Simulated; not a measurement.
# S2O (Disulfur monoxide): PBE-QIDH/def2-TZVP

Aim: the vertical ionisation energy of S2O (Disulfur monoxide) at PBE-QIDH/def2-TZVP, from 2 runs. 

Program for the calculation: unnamed code.

32 further runs of the same task are left out: 32 set aside as unsound or not needed.

**What is known from experiment.**

The species is the bent gas-phase molecule with the atom order S–S–O; all the values are compiled ones from reference works. Its geometry comes from infrared and microwave spectroscopy and is given under several definitions of structure, which treat zero-point vibration differently and so need not coincide. The S–O distance is 1.45621 ± 0.00013 Å as the equilibrium value r_e, 1.4554 ± 0.0003 Å in the mass-dependent structure r_m^ρ, 1.4586 ± 0.0019 Å in the substitution structure r_s and 1.457 ± 0.015 Å in the effective structure r_0 [4]. These span about 0.003 Å, and the gap of 0.0008 Å between r_e and r_m^ρ exceeds their combined uncertainties. For comparison with a computed energy minimum, r_e is the appropriate S–O distance, since the other three are not defined at the minimum. The S–S distance is 1.8840 ± 0.0002 Å (r_m^ρ), 1.8852 ± 0.0022 Å (r_s) and 1.887 ± 0.012 Å (r_0) [4], three values that agree within their uncertainties. Of these, r_m^ρ is designed to approximate the equilibrium distance most closely, but the S–O results show that it can depart from r_e by more than its quoted error. The S–S–O angle depends little on the definition: it is 117.876 ± 0.004° at equilibrium, 117.89 ± 0.01° for r_m^ρ, 117.91 ± 0.17° for r_s and 118.01 ± 0.43° for r_0 [4], while another compilation gives an r_0 angle of 118° [3].

The rotational constants from rotational spectroscopy, in the A-reduction, are A = 41915.44 MHz, B = 5059.1 MHz and C = 4507.16 MHz [6]. A second compilation lists A₀ = 1.398 cm⁻¹, B₀ = 0.169 cm⁻¹ and C₀ = 0.150 cm⁻¹ for the ground vibrational level [3], and the two sets agree after conversion of units, to the digits given. With B and C close together and A much larger, the molecule is a near-prolate asymmetric top. The total electric dipole moment is 1.47 D [5]. The first ionisation energy of the SSO isomer is 10.584 ± 0.005 eV [2]. The enthalpy of formation of the ideal gas from the elements at 0 K is −12.75 ± 0.25 kcal/mol [1]. This enthalpy includes the molecule's zero-point energy, roughly 3 kcal/mol, which has to be added to a static electronic energy, with the corresponding terms for the elements, before the two are compared.

Sources

[1] a printed reference work, on enthalpies of formation of small gas molecules
[2] a printed reference work, on ionisation energies of gas-phase atoms and small molecules
[3] a printed reference work, on rotational constants and geometry of small molecules
[4] a printed reference work, on Structures of small inorganic molecules from spectroscopy
[5] a printed reference work, on electric dipole moments of small molecules
[6] a printed reference work, on rotational and centrifugal distortion constants of asymmetric rotors

This is context; the session makes no direct comparison.

**1. The system as given**

S2O: 3 atoms, total charge 0, spin state singlet. SMILES: `O=S=S`. The coordinates come from a PBE0-D4/def2-TZVP relaxation.

Bond lengths: O1–S2 1.453 Å, S2–S3 1.880 Å. Angles: O1–S2–S3 117.8°.

**2. The energy at PBE-QIDH/def2-TZVP**

run.yaml

```yaml
crystal:
  periodic: [false, false, false]
  atoms:
    - {symbol: O, position_ang: [0.451630, 1.204020, 0.493170]}
    - {symbol: S, position_ang: [0.529120, -0.205510, 0.148940]}
    - {symbol: S, position_ang: [-0.980740, -0.998510, -0.642110]}
basis:
  gaussian:
    orbitals: def2-TZVP
hamiltonian:
  xc: {name: PBE-QIDH}
correlation:
  frozen_orbitals: {O: 1, S: 5}
accuracy: high
output: {orbitals: {seedname: orbitals}}
```

Started as:

```
$ dft run run.yaml --threads 1 --pin off --max-ram 3480MiB --events-out events.jsonl --progress --plain --runs-dir runs
```

The log of the run:

```text
Warning: RAYON_NUM_THREADS=1 ignored (pool sized by the plan → 1); use --threads N
Functional definition: PBE-QIDH
  name "PBE-QIDH"
  parameter a = 3^(-1/3)
  parameter c = 1/3
  exchange = (1 - a)*pbe_x + a*exact_x
  correlation = (1 - c)*pbe_c + c*(mp2_os + mp2_ss)
1611 factors; integrals over basis functions are off by at most 3.8e-9 eV
mean field evaluation 1: about -23693.7890 eV, gradient 4.2e1 eV
mean field evaluation 2: about -23694.2753 eV, gradient 4.3e1 eV
mean field evaluation 4: about -23697.5232 eV, gradient 6.5e0 eV
mean field evaluation 8: about -23697.6600 eV, gradient 6.4e-1 eV
mean field evaluation 16: about -23697.6613 eV, gradient 8.7e-4 eV
mean field -23697.66131639 eV, -870.8729905256 hartree, gradient 1.8e-8 eV, S^2 0.000000; 0 other end points of the search recorded, 0 dependent functions left out; unrestricted orbitals would lower it
11 core orbitals not correlated: weight in the atoms' cores, before any rotation towards them, 1.000 or more for the frozen orbitals, at most 0.000 for the correlated occupied ones
reference -23697.66131706 eV, -870.8729905502 hartree; 9, 9 occupied and 85, 85 virtual orbitals, 1611 factors
second order -18.52192275 eV of doubles, -0.00000000 eV of singles
Total energy: -23703.83529131 eV, -871.0998799191 hartree
```

It took 7.5 s on 1 thread of Arm Neoverse V2, shared host; peak memory 0.27 GiB.

**3. The doublet cation**

input.yaml

```yaml
basis:
  gaussian:
    orbitals: def2-TZVP
crystal:
  periodic: [false, false, false]
  atoms:
    - {symbol: O, position_ang: [0.451630, 1.204020, 0.493170]}
    - {symbol: S, position_ang: [0.529120, -0.205510, 0.148940]}
    - {symbol: S, position_ang: [-0.980740, -0.998510, -0.642110]}
magnetization:
  spin_polarized: true
  initial_magnetization: 1
correlation:
  frozen_orbitals: {O: 1, S: 5}
hamiltonian:
  xc: {name: PBE-QIDH}
total_charge: 1
output: {orbitals: {seedname: orbitals}}
accuracy: high
```

Started as:

```
$ dft run input.yaml --threads 1 --pin off --max-ram 3480MiB --events-out events.jsonl --progress --plain --runs-dir runs
```

The log of the run:

```text
Warning: RAYON_NUM_THREADS=1 ignored (pool sized by the plan → 1); use --threads N
Functional definition: PBE-QIDH
  name "PBE-QIDH"
  parameter a = 3^(-1/3)
  parameter c = 1/3
  exchange = (1 - a)*pbe_x + a*exact_x
  correlation = (1 - c)*pbe_c + c*(mp2_os + mp2_ss)
1611 factors; integrals over basis functions are off by at most 3.8e-9 eV
mean field evaluation 1: about -23677.1756 eV, gradient 5.0e1 eV
mean field evaluation 2: about -23677.4301 eV, gradient 4.9e1 eV
mean field evaluation 4: about -23686.4621 eV, gradient 1.0e1 eV
mean field evaluation 8: about -23687.3080 eV, gradient 9.8e-1 eV
mean field evaluation 16: about -23687.4352 eV, gradient 2.4e-1 eV
mean field evaluation 32: about -23687.4649 eV, gradient 2.5e-8 eV
mean field evaluation 64: about -23686.9361 eV, gradient 3.7e-3 eV
mean field -23687.46487601 eV, -870.4982782530 hartree, gradient 2.5e-8 eV, S^2 0.981708; 6 other end points of the search recorded, 0 dependent functions left out
11 core orbitals not correlated: weight in the atoms' cores, before any rotation towards them, 1.000 or more for the frozen orbitals, at most 0.000 for the correlated occupied ones
reference -23687.46487671 eV, -870.4982782788 hartree; 9, 8 occupied and 85, 86 virtual orbitals, 1611 factors
second order -16.78686006 eV of doubles, -0.00000000 eV of singles
Total energy: -23693.06049673 eV, -870.7039135217 hartree
```

It took 33 s on 1 thread of Arm Neoverse V2, shared host; peak memory 0.45 GiB.

**4. What came out**

Level: PBE-QIDH/def2-TZVP, 11 core orbitals frozen.

| quantity | value |
| --- | --- |
| singlet S2O: total energy | -871.09988 Eh |
| singlet S2O: HOMO energy (SCF part's orbitals) | -10.09 eV |
| singlet S2O: LUMO energy (SCF part's orbitals) | -2.23 eV |
| singlet S2O: HOMO–LUMO gap (SCF part's orbitals) | 7.85 eV |
| doublet cation: total energy | -870.70391 Eh |
| doublet cation: HOMO energy (SCF part's orbitals) (highest over α and β) | -18.27 eV |
| doublet cation: LUMO energy (SCF part's orbitals) (lowest over α and β) | -10.39 eV |
| doublet cation: ⟨S²⟩ | 0.982 |
| vertical ionisation energy (to the doublet cation) | 10.775 eV |

What this shows: The vertical ionisation energy comes to 10.77 eV (248 kcal/mol). The negative HOMO energy of the first species, 10.09 eV, lies 0.69 eV below that difference. The restricted solution (singlet S2O) is unstable to spin breaking: an unrestricted one lies lower. ⟨S²⟩ (doublet cation) is 0.98 where a pure doublet has 0.75: the reference is spin-contaminated.
